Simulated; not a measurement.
# P₂: ionisation energy by level of theory

How much energy removes an electron from P₂ at fixed geometry? The cation is run at each level and the neutral's energy taken from earlier runs.

Computed with an electronic-structure code, Gaussian basis. Level: unrestricted cation, the program's frozen cores in correlated methods.

Levels to be run: UKS PBE-D4/def2-TZVPP; UKS r2SCAN-D4/def2-TZVPP; UKS PBE0-D4/def2-TZVPP; UKS B3LYP-D4/def2-TZVPP; UKS wB97X-V/def2-TZVPP; UKS wB97M-V/def2-TZVPP; UKS B2PLYP/def2-TZVPP; UHF-CCSD(T)/def2-TZVPP; UHF-CCSD(T)/def2-QZVPP; extrapolation to the limit; then −ε(HOMO) from the neutral's earlier runs with LDA (SPW92), PBE-D4, revPBE-D4, BLYP-D4, r2SCAN-D4, B97M-V, PBE0-D4, B3LYP-D4, r2SCANh-D4, r2SCAN0-D4, HSE06-D4, BHLYP-D4, CAM-B3LYP-D4, LC-ωPBE, ωB97X-V, ωB97M-V.

**1. The relaxed structure**

All runs share one geometry, relaxed beforehand with PBE0-D4 in a triple-zeta def2 set.

SMILES `[P][P]`, 2 atoms, charge 0, spin multiplicity 1.

Atoms are counted from 1 here; the program's logs count them from 0.

Bond lengths: P1–P2 1.882 Å.

**2. Cation, UKS PBE-D4/def2-TZVPP**

File in.yaml:

```yaml
crystal:
  periodic: [false, false, false]
  atoms:
    - {symbol: P, position_ang: [-0.000000, 0.000000, 0.940842]}
    - {symbol: P, position_ang: [0.000000, -0.000000, -0.940842]}
basis:
  gaussian: {orbitals: def2-TZVPP}
total_charge: 1
magnetization: {spin_polarized: true, initial_magnetization: 1}
hamiltonian: {xc: pbe, dispersion: d4}
```

Run with:

```
> dft run in.yaml --threads 2 --pin off --events-out ev --progress --plain --max-ram 32768MiB --backend cpu
```

Further steps of the session: Cation, UKS r2SCAN-D4/def2-TZVPP; Cation, UKS PBE0-D4/def2-TZVPP; Cation, UKS B3LYP-D4/def2-TZVPP; Cation, UKS wB97X-V/def2-TZVPP; Cation, UKS wB97M-V/def2-TZVPP; Cation, UKS B2PLYP (frozen core)/def2-TZVPP; Cation, UHF-CCSD(T)/def2-TZVPP; Cation, UHF-CCSD(T)/def2-QZVPP.

**Question.** What will the summary of the whole plan be? Wanted: ionisation energy, CCSD(T)/CBS; nearest functional by difference; nearest −ε(HOMO); −ε(HOMO) of PBE; T1 of the cation.

The runs gave:

| quantity | value |
| --- | --- |
| ionisation energy, CCSD(T)/CBS | 10.71 eV |
| nearest functional by difference | r2SCAN-D4 (-0.16 eV) |
| nearest −ε(HOMO) | LC-ωPBE (-0.10 eV) |
| −ε(HOMO) of PBE | 7.10 eV |
| T1 of the cation | 0.055 |

What this shows: By cation minus neutral, the functionals miss by 0.38 eV at most. The PBE orbital energy is 3.6 eV too small: a semilocal HOMO is no ionisation energy. Among orbital estimates LC-ωPBE comes nearest. Hartree-Fock falls 1.51 eV short, as the neutral has more correlation energy than the cation. The cation's T1 (from the report) is 0.055, above the customary mark of 0.045 for open shells, so the coupled-cluster value is less safe.

**Sources of the measured values.**

Diphosphorus, P₂: measured properties of the free molecule

All the values here are for P₂ in the gas and are taken from reference works.

Spectroscopy gives the geometry and the vibration of the molecule in its electronic ground state, X ¹Σg⁺. Ultraviolet spectroscopy puts the equilibrium P–P distance at 1.8931 Å [8]. Other compiled equilibrium distances are 1.8939 Å [5] and 1.89 Å [7], so the two more closely quoted lengths differ by 0.0008 Å. The harmonic vibrational constant ωₑ is given as 780.89 cm⁻¹ [5] and 780.8 cm⁻¹ [7]. Both are harmonic constants, to be compared with a calculated harmonic frequency; the observed fundamental lies a few cm⁻¹ lower because the bond is anharmonic.

Ionisation of the neutral molecule requires 10.53 eV [9] or 10.56 eV [7], a difference of 0.03 eV.

For dissociation into two phosphorus atoms, the energy D₀ of the ground state is 5.031 eV [5]. A second compilation gives a dissociation energy of 5.03 eV [6], and a third gives a P–P bond energy of 117 kcal/mol [4], or about 5.1 eV. D₀ is counted from the lowest vibrational level, so the well depth from a static calculation has to be reduced by the zero-point energy, about 0.05 eV, before the two are compared.

Thermochemical data give the enthalpy of formation of the gas from white phosphorus. The compiled values are 144.0 ± 2 kJ/mol at 298.15 K [3] and 143.65 ± 2.1 kJ/mol [1], which agree well within their uncertainties. An older value, 33.82 kcal/mol at 298.15 K [2], is lower by roughly 2 kJ/mol. White phosphorus is not the most stable form of the element, and a calculation that takes black phosphorus as its reference should give a larger enthalpy of formation.

Sources

[1] a printed reference work, on standard thermodynamic properties of minerals and elements
[2] a printed reference work, on heats and free energies of formation of compounds
[3] a printed reference work, on standard thermochemical values of elements and compounds
[4] a printed reference work, on lone pairs, electronegativity and diatomic bond energies
[5] a printed reference work, on spectroscopic constants of diatomic molecules
[6] a printed reference work, on electron affinities and diatomic molecule dissociation energies
[7] a printed reference work, on atomic polarizabilities and spectroscopic constants of diatomic molecules
[8] a printed reference work, on gas-phase molecular structures of inorganic molecules
[9] a printed reference work, on ionic radii, ionisation potentials and electron affinities

Run times: 28 of the runs behind this (inputs of 2 atoms) took 0.25 to 21 s of wall time each (median 1.1 s), on 2 threads of AMD EPYC 7R13. For example: revPBE-D4/def2-TZVPP single point, 0.35 s; CAM-B3LYP-D4/def2-TZVPP single point, 0.6 s; r2SCAN-D4/def2-TZVPP single point, 0.96 s; wB97M-V/def2-TZVPP single point, 1.5 s; B3LYP-D4/def2-TZVPP, 6.5 s; CCSD(T)/def2-QZVPP, 21 s. Each time covers all that its run computed. The hosts were shared, so the times are rough. The program was a development build.
